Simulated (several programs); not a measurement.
## BP (zincblende) from semi-empirical methods to plane-wave DFT

Measured values to be reproduced:
- volume: 11.68 Å³ an atom (from the lattice constants; cubic cell edge; 300 K; a printed reference work on structural and thermal properties of tetrahedral semiconductors)

BP (zincblende), relaxed with r2SCAN in the unnamed code, was computed with several methods. The symmetry is F-43m (No. 216, cubic); a = 4.537 Å in the conventional setting, 11.67 Å³ an atom. Around B lie 4 P at 1.96 Å; around P lie 4 B at 1.96 Å. No spin polarisation and no zero-point or thermal motion.

```cif
data_structure
_symmetry_space_group_name_H-M 'F-43m'
_symmetry_Int_Tables_number 216
_cell_length_a 4.5366
_cell_length_b 4.5366
_cell_length_c 4.5366
_cell_angle_alpha 90.000
_cell_angle_beta 90.000
_cell_angle_gamma 90.000
_cell_volume 93.37
loop_
_atom_site_label
_atom_site_type_symbol
_atom_site_symmetry_multiplicity
_atom_site_Wyckoff_symbol
_atom_site_fract_x
_atom_site_fract_y
_atom_site_fract_z
_atom_site_occupancy
B1 B 4 a 0.00000 0.00000 0.00000 1
P1 P 4 d 0.25000 0.25000 0.75000 1
```

Gaps and times are for a single point on this cell; volume and bulk modulus come from each method's own relaxation or energy curve at fixed shape. Times are rough, from shared hosts (Arm Neoverse V1; Arm Neoverse V2; Intel Xeon Platinum 8375C CPU @ 2.90GHz), and each method has its own mesh and cell size. A star marks a curve whose lowest point is an end point. PM6 (MOPAC), PM7 (MOPAC), GFN1-xTB (tblite), GFN2-xTB (tblite) treat a cluster of cells at its zone centre, which samples few k points: where these miss a band edge, the gap comes out too large for that reason alone. Gaps from k meshes are read at a limited set of points (mesh, symmetry points, PBE's band edges), so each method's own least gap may be somewhat smaller. xTB and the PM methods were fitted mostly to molecules, and can miss a solid's gap by electronvolts. Minimal bases can be far off for gaps. Times of the plane-wave ladder aren't listed, since it ran on unlike processors and cards. GLLB-SC's gap includes the derivative discontinuity. G0W0 is at finite bands, cutoff and mesh. d marks a direct gap, i an indirect one (no mark: not told apart), a dash a value that wasn't computed or didn't pass its checks.

| method | kind | gap (eV) | own volume (Å³/atom) | bulk modulus (GPa) | atoms computed | processor time |
| --- | --- | --- | --- | --- | --- | --- |
| PBEsol | semilocal | – | 11.54 | – | 2 | – |
| light PBE (260 eV and a coarse mesh) | light plane-wave | 1.22 i | – | – | 2 | 0.43 s |
| PBE | semilocal | 1.24 i | 11.76 | 162 | 2 | – |
| LDA | semilocal | 1.18 i | 11.32 | – | 2 | – |
| r2SCAN | semilocal | 1.41 i | 11.67 | 169 | 2 | – |
| GFN1-xTB (tblite) | tight binding | 2.05 | 12.02 | 165 | cluster | – |
| PBE/single zeta (GPAW) | small basis | 3.00 i | – | – | 2 | – |
| GLLB-SC (GPAW) | model potential | 1.84 | – | – | 2 | – |
| GFN2-xTB (tblite) | tight binding | 1.81 | 11.98 | 157 | cluster | – |
| PBE/SZV (CP2K) | small basis | 4.20 i | 12.72* | 155* | 2 | – |
| PM7 (MOPAC) | semi-empirical | 6.91 | – | – | cluster | – |
| PM6 (MOPAC) | semi-empirical | 7.52 | – | – | cluster | – |
| G0W0@PBE (260 eV screening cutoff) | many-body | 1.96 | – | – | 2 | – |
| G0W0@LDA (140 eV screening cutoff) | many-body | 1.83 | – | – | 2 | – |
| PBE/DZVP (CP2K) | small basis | 1.30 i | 11.79 | 161 | 2 | – |
| HSE06 | hybrid | 1.96 i | 11.58 | – | 2 | – |
| PBE0 | hybrid | 2.66 i | – | – | 2 | – |
| G0W0@r2SCAN (180 eV screening cutoff) | many-body | 2.05 | – | – | 2 | – |
| Hartree-Fock | exact exchange | 7.86 i | – | – | 2 | – |
| DDH-PBE0 | hybrid | 1.85 i | – | – | 2 | – |
| r2SCAN0 | hybrid | 2.74 i | – | – | 2 | – |
| G0W0@HSE06 (180 eV screening cutoff) | many-body | 2.22 | – | – | 2 | – |
| G0W0@PBE0 (180 eV screening cutoff) | many-body | 2.36 | – | – | 2 | – |

Against HSE06 (1.96 eV) and with closed or daggered gaps left aside, the nearest gap at the points sampled is that of G0W0@PBE (260 eV screening cutoff) (0.00 eV) and the farthest that of Hartree-Fock (+5.90 eV). HSE06 is only a yardstick of convenience, and nearness to it can be luck.

Volumes against r2SCAN's: PBEsol -1.1 %, PBE +0.8 %, LDA -3.0 %, GFN1-xTB (tblite) +3.0 %, GFN2-xTB (tblite) +2.7 %, PBE/DZVP (CP2K) +1.0 %, HSE06 -0.8 %.

Comparison with experiment:
- Volume, measured 11.68 Å³ an atom: PBEsol -1.2 %, PBE +0.7 %, LDA -3.1 %, r2SCAN -0.1 %, GFN1-xTB (tblite) +2.9 %, GFN2-xTB (tblite) +2.6 %, PBE/DZVP (CP2K) +0.9 %, HSE06 -0.9 %.
The calculations are for a static lattice; samples hold vibrations, temperature and, in optical gaps, excitons. A measured value is shown where most reports agree with it, and only for the quantities listed.
